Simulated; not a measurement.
# Ce (fcc): from the first guess to the electronic structure

Program: an electronic-structure code. Level of theory: DFT PBE with spin–orbit coupling, plane waves, PAW (the target; the first runs use scalar-relativistic PBE). These are calculated values, not measurements.

### Step 1. Starting point

The structure is cubic, space group Fm-3m (No. 225). Conventional cell: a = 5.160 Å, b = 5.160 Å, c = 5.160 Å, α = 90.00°, β = 90.00°, γ = 90.00°. Ce (site symmetry m-3m) is surrounded by 12 Ce at 3.65 Å.

Coordinates:

```cif
data_structure
_symmetry_space_group_name_H-M 'P 1'
_symmetry_Int_Tables_number 1
_cell_length_a 3.6487
_cell_length_b 3.6487
_cell_length_c 3.6487
_cell_angle_alpha 60.000
_cell_angle_beta 60.000
_cell_angle_gamma 60.000
_cell_volume 34.35
loop_
_atom_site_label
_atom_site_type_symbol
_atom_site_fract_x
_atom_site_fract_y
_atom_site_fract_z
_atom_site_occupancy
Ce1 Ce 0.00000 0.00000 0.00000 1
```

The moments start at Ce 1.00 μB.

### Step 2. At the starting volume (PBE, 6×6×6 mesh)

The input, input.yaml:

```yaml
crystal:
  lattice:
    - [0.0, 2.58, 2.58]
    - [2.58, 0.0, 2.58]
    - [2.58, 2.58, 0.0]
  atoms:
    - { symbol: Ce, position: [0.0, 0.0, 0.0], spin: 1.0 }
basis:
  ecutwfc: 420
  ecutrho_ratio: 4
kpoints:
  mp_grid: { grid: [6, 6, 6] }
hamiltonian:
  xc: pbe
scf:
  occupations: { method: gaussian, width: 0.05 }
output:
  forces: true
  stress: true
  eigenvalues: true
  populations: true
magnetization:
  spin_polarized: true
```

Q: Estimate wall time and peak memory on 4 threads of an x86-64 CPU, shared host.

About 2.2 s, with a peak of 0.39 GiB.
